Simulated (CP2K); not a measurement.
# HF/3-21G run of CsCl (SMILES [Cl][Cs])

Aim: the vertical ionisation energy of CsCl at HF/3-21G, from 2 runs. 

The results are computed with CP2K 2026.2.

8 further runs of the same task are left out: 4 that didn't finish, 4 set aside as unsound or not needed.

**What is known from experiment.**

The equilibrium Cs–Cl distance is 2.9063 Å by microwave spectroscopy, a compiled value [2]; another compilation gives 2.91 Å [1], which is the same length to fewer decimals. Two compiled bond energies refer to the diatomic molecule: 435 kJ/mol [4], an older figure that later values slightly exceed, and 105 kcal/mol [5], which is about 4 kJ/mol higher. Separation into the ions Cs⁺ and Cl⁻ takes 4.870 eV, a compiled experimental De [3]. This is a different quantity from the energy needed to form neutral atoms, and it is larger by about 0.3 eV, because ionizing caesium costs more than chlorine returns on taking up the electron. The equilibrium distance and De both refer to the potential minimum and can be set directly beside a static calculation, whereas a dissociation energy counted from the vibrational ground state is smaller by the zero-point energy, roughly 0.01 eV.

The compiled electric dipole moments are 10.36 D [1], 10.42 D [7] and 10.5 D [6]. The last is an old value, slightly above the modern one of about 10.4 D. For the quadrupole coupling of the ³⁵Cl nucleus, a magnitude of 3 MHz is compiled [8]; this is a rough, old figure, and later measurements give a smaller coupling, so it indicates only that the coupling is weak and is no test of a calculated field gradient.

Sources

[1] a printed reference work, on dipole moments and bond data of small molecules
[2] a printed reference work, on bond lengths and angles of gas-phase inorganic molecules
[3] a printed reference work, on ionic bond model for alkali halide molecules
[4] a printed reference work, on melting points, boiling points and bond dissociation energies
[5] a printed reference work, on polar covalence and bond energies of gaseous halides
[6] a printed reference work, on ionic character and dipole moments of diatomics
[7] a printed reference work, on bond lengths and dipole moments of small molecules
[8] a printed reference work, on nuclear quadrupole coupling in diatomic halides

This is context; the session makes no direct comparison.

## Step 1: The structure to begin with

The species is CsCl (2 atoms), meant as a singlet with charge 0. SMILES: `[Cl][Cs]`. The bond length is the measured one.

Bond lengths: Cl1–Cs2 2.906 Å.

## Step 2: The energy at HF/3-21G

The input, gas.inp:

```
&global
    project gas
    run_type ENERGY
    print_level MEDIUM
&end global

&force_eval
    method QUICKSTEP
    &dft
        basis_set_file_name ./3_21g.basis
        potential_file_name POTENTIAL
        charge 0
        multiplicity 1
        &qs
            method GAPW
            eps_default 1.0E-10
        &end qs
        &mgrid
            cutoff 280
            rel_cutoff 50
            ngrids 4
        &end mgrid
        &poisson
            periodic NONE
            poisson_solver MULTIPOLE
        &end poisson
        ! SCF settings
        &scf
            scf_guess ATOMIC
            eps_scf 1.0E-07
            max_scf 80
            added_mos 10
            &diagonalization
                algorithm STANDARD
            &end diagonalization
            &mixing
                method DIRECT_P_MIXING
                alpha 0.4
            &end mixing
        &end scf
        ! exchange and correlation
        &xc
            &xc_functional NONE
            &end xc_functional
            &hf
                fraction 1
                &screening
                    eps_schwarz 1.0E-10
                    screen_on_initial_p F
                &end screening
                &interaction_potential
                    potential_type COULOMB
                &end interaction_potential
                &memory
                    max_memory 1050
                &end memory
            &end hf
        &end xc
        &print
            &moments
                periodic F
                reference COM
                max_moment 1
            &end moments
            &mo ON
                energies T
                occupation_numbers T
                ndigits 6
                &each
                    qs_scf 0
                &end each
                add_last NUMERIC
            &end mo
            &lowdin ON
            &end lowdin
            &hirshfeld OFF
            &end hirshfeld
            &mo_molden ON
                ndigits 8
            &end mo_molden
        &end print
    &end dft
    ! atoms, cell and kinds
    &subsys
        ! vacuum box
        &cell
            abc [angstrom] 9.4 9.4 12.3
            periodic NONE
        &end cell
        &coord
            Cl     4.700000     4.700000     4.696864
            Cs     4.700000     4.700000     7.603136
        &end coord
        &kind Cl
            basis_set 3-21G
            potential ALL
            lebedev_grid 194
            radial_grid 100
        &end kind
        &kind Cs
            basis_set 3-21G
            potential ALL
            lebedev_grid 194
            radial_grid 100
            &potential
                11 24 20
                0.50000000 0
            &end potential
        &end kind
    &end subsys
&end force_eval
```

On the command line:

```sh
$ OMP_NUM_THREADS=1 cp2k.psmp -i gas.inp > gas.out 2>&1
```

The program printed:

```text
CP2K| version string:                                       CP2K version 2026.2
[...]
 GLOBAL| Method name                                                        CP2K
[...]
 GLOBAL| Run type                                                         ENERGY
[...]
 DFT| Spin restricted Kohn-Sham (RKS) calculation                            RKS
 DFT| Multiplicity                                                             1
[...]
 DFT| Charge                                                                   0
[...]
 QS| Method:                                                                GAPW
[...]
 QS| Density cutoff [a.u.]:                                                140.0
[...]
 QS| Relative density cutoff [a.u.]:                                        25.0
[...]
                             - Atoms:                                          2
[...]
                             - Spherical basis functions:                     48
[...]
 Number of electrons:                                                         72
[...]
     1 P_Mix/Diag. 0.40E+00    3.1     0.74707176     -7987.2347888934 -7.99E+03
[...]
    14 DIIS/Diag.  0.67E-07    0.3     0.00000004     -7987.4621788502  1.36E-11
  *** SCF run converged in    14 steps ***
[...]
  Overlap energy of the core charge distribution:               0.00000000000000
  Self energy of the core charge distribution:              -1905.51591662867236
  Core Hamiltonian energy:                                  -6863.06309431549835
  Hartree energy:                                             226.54080982088396
  Exchange-correlation energy:                                  0.00000000000000
  Hartree-Fock Exchange energy:                              -211.57241521433724
[...]
                     Mulliken Population Analysis
 #  Atom  Element  Kind  Atomic population                           Net charge
       1     Cl       1         17.960270                             -0.960270
       2     Cs       2         54.039730                              0.960270
 # Total charge                             72.000000                  0.000000
[...]
  Dipole moment [Debye]
    X=  0.5351791E-09 Y=  0.5351878E-09 Z=  0.1338351E+02  Total=     13.3835051
 ENERGY| Total FORCE_EVAL ( QS ) energy [hartree]          -7987.462178850169039
[...]
```

Run time: 8.4 s. Hardware: 1 thread of Arm Neoverse V1, shared host; peak memory 0.53 GiB.

## Step 3: The doublet cation

The input, molecule.xyz:

```xyz
2

Cl     0.000000     0.000000     0.000000
Cs     0.000000     0.000000     2.906272
```

The input, gas.inp:

```
&GLOBAL
 PROJECT_NAME gas
 RUN_TYPE ENERGY
 PRINT_LEVEL MEDIUM
&END GLOBAL

&FORCE_EVAL
 METHOD QUICKSTEP
 &DFT
  BASIS_SET_FILE_NAME ./3_21g.basis
  POTENTIAL_FILE_NAME POTENTIAL
  CHARGE 1
  MULTIPLICITY 2
  UNRESTRICTED_KOHN_SHAM T
  &QS
   METHOD GAPW
   EPS_DEFAULT 1.0E-10
  &END QS
  # plane-wave cutoff in Ry
  &MGRID
   CUTOFF 280
   REL_CUTOFF 50
   NGRIDS 4
  &END MGRID
  &POISSON
   PERIODIC NONE
   POISSON_SOLVER MULTIPOLE
  &END POISSON
  &SCF
   SCF_GUESS ATOMIC
   EPS_SCF 1.0E-07
   MAX_SCF 150
   ADDED_MOS 10
   &DIAGONALIZATION
    ALGORITHM STANDARD
   &END DIAGONALIZATION
   &MIXING
    METHOD DIRECT_P_MIXING
    ALPHA 0.4
   &END MIXING
  &END SCF
  &XC
   &XC_FUNCTIONAL NONE
   &END XC_FUNCTIONAL
   &HF
    FRACTION 1
    &SCREENING
     EPS_SCHWARZ 1.0E-10
    &END SCREENING
    &MEMORY
     MAX_MEMORY 1050
    &END MEMORY
   &END HF
  &END XC
  # extra output
  &PRINT
   &MOMENTS
    PERIODIC F
    REFERENCE COM
    MAX_MOMENT 1
   &END MOMENTS
   &MO ON
    ENERGIES T
    OCCUPATION_NUMBERS T
    NDIGITS 6
    &EACH
     QS_SCF 0
    &END EACH
    ADD_LAST NUMERIC
   &END MO
   &LOWDIN ON
   &END LOWDIN
   &HIRSHFELD OFF
   &END HIRSHFELD
  &END PRINT
 &END DFT
 &SUBSYS
  &CELL
   ABC 9.4 9.4 12.3
   PERIODIC NONE
  &END CELL
  &TOPOLOGY
   COORD_FILE_NAME molecule.xyz
   COORD_FILE_FORMAT XYZ
   &CENTER_COORDINATES
   &END CENTER_COORDINATES
  &END TOPOLOGY
  &KIND Cl
   BASIS_SET 3-21G
   POTENTIAL ALL
   LEBEDEV_GRID 194
   RADIAL_GRID 100
  &END KIND
  &KIND Cs
   BASIS_SET 3-21G
   POTENTIAL ALL
   LEBEDEV_GRID 194
   RADIAL_GRID 100
   &POTENTIAL
    11 24 20
    0.50000000 0
   &END POTENTIAL
  &END KIND
 &END SUBSYS
&END FORCE_EVAL
```

On the command line:

```sh
$ OMP_NUM_THREADS=1 cp2k.psmp -i gas.inp > gas.out 2>&1
```

The program printed:

```text
CP2K| version string:                                       CP2K version 2026.2
[...]
 GLOBAL| Method name                                                        CP2K
[...]
 GLOBAL| Run type                                                         ENERGY
[...]
 DFT| Spin unrestricted (spin-polarized) Kohn-Sham calculation               UKS
 DFT| Multiplicity                                                             2
[...]
 DFT| Charge                                                                   1
[...]
 QS| Method:                                                                GAPW
[...]
 QS| Density cutoff [a.u.]:                                                140.0
[...]
 QS| Relative density cutoff [a.u.]:                                        25.0
[...]
                             - Atoms:                                          2
[...]
                             - Spherical basis functions:                     48
[...]
 Number of electrons:                                                         36
[...]
     1 P_Mix/Diag. 0.40E+00    3.2     0.37325087     -7917.0783517063 -7.92E+03
[...]
    14 DIIS/Diag.  0.29E-07    0.5     0.00000002     -7987.2107292042 -8.19E-12
  *** SCF run converged in    14 steps ***
[...]
  Overlap energy of the core charge distribution:               0.00000000000000
  Self energy of the core charge distribution:              -1905.51591662867236
  Core Hamiltonian energy:                                  -6863.31038885075850
  Hartree energy:                                             226.76754329532707
  Exchange-correlation energy:                                  0.00000000000000
  Hartree-Fock Exchange energy:                              -211.28386209183219
[...]
  Ideal and single determinant S**2 :                    0.750000       0.750656
[...]
                     Mulliken Population Analysis
 #  Atom  Element  Kind  Atomic population (alpha,beta) Net charge  Spin moment
       1     Cl       1         9.002601     8.018119    -0.020720     0.984482
       2     Cs       2        26.997399    26.981881     1.020720     0.015518
 # Total charge and spin       36.000000    35.000000     1.000000     1.000000
[...]
  Dipole moment [Debye]
    X= -0.4800504E-09 Y= -0.4801547E-09 Z=  0.2704453E+01  Total=      2.7044525
 ENERGY| Total FORCE_EVAL ( QS ) energy [hartree]          -7987.210729204165546
[...]
```

It took 11 s on 1 thread of Arm Neoverse V1, shared host; peak memory 0.56 GiB.

## Step 4: Summary of results

Level: HF/3-21G.

| quantity | value |
| --- | --- |
| singlet CsCl: total energy | -7987.46218 Eh |
| singlet CsCl: dipole moment | 13.38 D |
| singlet CsCl: HOMO energy | -7.95 eV |
| singlet CsCl: LUMO energy | 0.47 eV |
| singlet CsCl: HOMO–LUMO gap | 8.42 eV |
| doublet cation: total energy | -7987.21073 Eh |
| doublet cation: HOMO energy (highest over α and β) | -17.51 eV |
| doublet cation: LUMO energy (lowest over α and β) | -5.85 eV |
| doublet cation: ⟨S²⟩ | 0.751 |
| vertical ionisation energy (to the doublet cation) | 6.842 eV |

**Reading.** Removing an electron at fixed nuclei costs 6.84 eV (158 kcal/mol). −ε(HOMO) before ionisation, 7.95 eV, is 1.11 eV above this ionisation energy. Relativity is left out (singlet CsCl) although the molecule holds a heavy atom. Relativity is left out (doublet cation) although the molecule holds a heavy atom.
